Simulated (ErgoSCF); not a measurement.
# A workflow on KF (SMILES [F][K])

Aim: the energy (HF/3-21G), then a single-point energy (HF/6-31G), then the energy (HF/6-311++G**), then the energy (HF/6-311++G(2d,2p)) of KF. 

Program for the calculation: ErgoSCF 3.8.

3 further runs of the same task are left out: 3 that didn't finish.

**Experimental background.**

Gaseous potassium fluoride: measured values for comparison with calculation

These values describe the free diatomic molecule KF, not the rock-salt solid, and all come from reference works.

The equilibrium bond length is 217.2 pm [3]. As an Re value, it can be set directly against the minimum of a computed potential curve.

The electric dipole moment is given as 28.68 × 10⁻³⁰ C m [3] and as 8.60 D [4]. The two are the same to the precision quoted, and they test how well a calculation describes charge transfer and polarisation of the ions.

The stretching frequency is 426.0 cm⁻¹ [3]. The source calls it a fundamental, but it is probably the harmonic constant ωe, which is the value to set against a harmonic calculation. The fundamental of this molecule lies lower than ωe by roughly 5 cm⁻¹.

For dissociation into neutral gaseous atoms, the bond energy at 298 K is 118.1 kcal/mol [1], a figure also given simply as the K–F bond energy [2]. A De of 490 kJ/mol, again to neutral atoms, lies about 4 kJ/mol lower after conversion [3]. A computed energy for separation into K⁺ and F⁻ is a different quantity.

The enthalpy of formation of the gas from the elements at 298.15 K is −77.2 kcal/mol [5]. This is an old compiled value, better suited to a consistency check than to a fine test of a thermochemical method.

Sources

[1] a printed reference work, on bond dissociation energies of gaseous molecules
[2] a printed reference work, on lone pairs, electronegativity and diatomic bond energies
[3] a printed reference work, on ionic bonding in gas-phase alkali halide molecules
[4] a printed reference work, on bond lengths and dipole moments of small molecules
[5] a printed reference work, on thermodynamic tables of gaseous halides and elements

This is context; the session makes no direct comparison.

### 1 Starting point

The species is KF (2 atoms), meant as a singlet with charge 0. SMILES: `[F][K]`. The shape is that of a PBE0-D4/def2-TZVP optimisation.

Bond lengths: F1–K2 2.188 Å.

### 2 A single-point energy at HF/3-21G (run 1)

File input.xyz:

```xyz
2

F      0.946100    -0.362400     0.470400
K     -0.916600     0.302200    -0.466300
```

File input.ego:

```
set_nthreads(1)
molecule "input.xyz"
scf.output_mulliken_pop = 1
tmpdir = "."
scf.max_number_of_iterations = 70
basis = "3-21G"
scf.use_diagonalization = 1
run "HF"
```

The basis set 3-21G is read from a file made from the Basis Set Exchange's data (not shown).

Launch:

```
$ ergo input.ego
```

Output:

```text
[...]
INSC SCF_general constructor, number of basis functions: 26
[...]
INSC Energy   1 =       -476.53471171462
[...]
INDE E_LUMO =         -0.00758294993
[...]
INSC Energy  12 =       -695.03180823170  ( diff     -0.000000000004434 )
[...]
RESC CONVERGED after  12 iterations.
RESC FINAL ENERGY:       -695.03180823170
[...]
INSC SCF: dipole_moment_x [atomic units] =      -3.09168718
INSC SCF: dipole_moment_y [atomic units] =       1.10309513
INSC SCF: dipole_moment_z [atomic units] =      -1.55472346
[...]
```

It took 0.65 s on 1 thread of Intel Xeon 6975P-C (Granite Rapids), shared host; peak memory 0.27 GiB.

### 3 The energy at HF/6-31G (run 2)

input.xyz is that of step 2.

Changes to input.ego since step 2:

```diff
@@ -5,3 +5,3 @@
 scf.max_number_of_iterations = 70
-basis = "3-21G"
+basis = "6-31G"
 scf.use_diagonalization = 1
```

The basis set 6-31G is read from a file made from the Basis Set Exchange's data (not shown).

Launch:

```
$ ergo input.ego
```

Output:

```text
[...]
INSC SCF_general constructor, number of basis functions: 36
[...]
INSC Energy   1 =       -394.93250275187
[...]
INDE E_LUMO =         -0.00300436556
[...]
INSC Energy  16 =       -698.57419333670  ( diff     -0.000000000006480 )
[...]
RESC CONVERGED after  16 iterations.
RESC FINAL ENERGY:       -698.57419333670
[...]
INSC SCF: dipole_moment_x [atomic units] =      -2.90531394
INSC SCF: dipole_moment_y [atomic units] =       1.03659830
INSC SCF: dipole_moment_z [atomic units] =      -1.46100154
[...]
```

It took 4.2 s on 1 thread of Intel Xeon 6975P-C (Granite Rapids), shared host; peak memory 0.27 GiB.

### 4 A single-point energy at HF/6-311++G(d,p) (run 3)

input.xyz is that of step 3.

Changes to input.ego since step 3:

```diff
@@ -5,3 +5,3 @@
 scf.max_number_of_iterations = 70
-basis = "6-31G"
+basis = "6-311++G**"
 scf.use_diagonalization = 1
```

The basis set 6-311++G** is read from a file made from the Basis Set Exchange's data (not shown).

Launch:

```
$ ergo input.ego
```

Output:

```text
[...]
INSC SCF_general constructor, number of basis functions: 65
[...]
INSC Energy   1 =       -280.96972245286
[...]
INDE E_LUMO =         -0.00941097510
[...]
INSC Energy  14 =       -698.66239427477  ( diff     -0.000000000009209 )
[...]
RESC CONVERGED after  14 iterations.
RESC FINAL ENERGY:       -698.66239427477
[...]
INSC SCF: dipole_moment_x [atomic units] =      -3.06772247
INSC SCF: dipole_moment_y [atomic units] =       1.09454467
INSC SCF: dipole_moment_z [atomic units] =      -1.54267227
[...]
```

Wall time 6.9 s (1 thread of Intel Xeon 6975P-C (Granite Rapids), shared host); peak memory 0.27 GiB.

### 5 The energy at HF/6-311++G(2d,2p) (run 4)

input.xyz is that of step 4.

Changes to input.ego since step 4:

```diff
@@ -5,3 +5,3 @@
 scf.max_number_of_iterations = 70
-basis = "6-311++G**"
+basis = "6-311++G(2d,2p)"
 scf.use_diagonalization = 1
```

The basis set 6-311++G(2d,2p) is read from a file made from the Basis Set Exchange's data (not shown).

Launch:

```
$ ergo input.ego
```

Output:

```text
[...]
INSC SCF_general constructor, number of basis functions: 75
[...]
INSC Energy   1 =       -254.07726908838
[...]
INDE E_LUMO =         -0.00912514472
[...]
INSC Energy  17 =       -698.66380693396  ( diff     -0.000000000002728 )
[...]
RESC CONVERGED after  17 iterations.
RESC FINAL ENERGY:       -698.66380693396
[...]
INSC SCF: dipole_moment_x [atomic units] =      -3.03141381
INSC SCF: dipole_moment_y [atomic units] =       1.08158996
INSC SCF: dipole_moment_z [atomic units] =      -1.52441366
[...]
```

Wall time 14 s (1 thread of Intel Xeon 6975P-C (Granite Rapids), shared host); peak memory 0.27 GiB.

### 6 All runs side by side

| run | level | energy (Eh) | dipole moment (D) | wall time |
| --- | --- | --- | --- | --- |
| 1 | HF/3-21G | -695.031808 | 9.23 | 0.65 s |
| 2 | HF/6-31G | -698.574193 | 8.68 | 4.2 s |
| 3 | HF/6-311++G** | -698.662394 | 9.16 | 6.9 s |
| 4 | HF/6-311++G(2d,2p) | -698.663807 | 9.05 | 14 s |

Convergence of the total energy of singlet KF with the basis set, against the last point:

| basis set | from the last (mEh) | wall time |
| --- | --- | --- |
| 3-21G | +3631.999 | 0.65 s |
| 6-31G | +89.614 | 4.2 s |
| 6-311++G** | +1.413 | 6.9 s |
| 6-311++G(2d,2p) | +0.000 | 14 s |

Convergence of the dipole moment of singlet KF with the basis set, against the last point:

| basis set | from the last (D) | wall time |
| --- | --- | --- |
| 3-21G | +0.1800 | 0.65 s |
| 6-31G | -0.3765 | 4.2 s |
| 6-311++G** | +0.1084 | 6.9 s |
| 6-311++G(2d,2p) | +0.0000 | 14 s |

### 7 Outcome

| quantity | value |
| --- | --- |
| run 4, HF/6-311++G(2d,2p): total energy | -698.66381 Eh |
| run 4, HF/6-311++G(2d,2p): dipole moment | 9.05 D |

The dipole moment (its size) runs from 8.68 D (HF/6-31G) to 9.23 D (HF/3-21G). All runs together took 25 s, the longest 14 s.
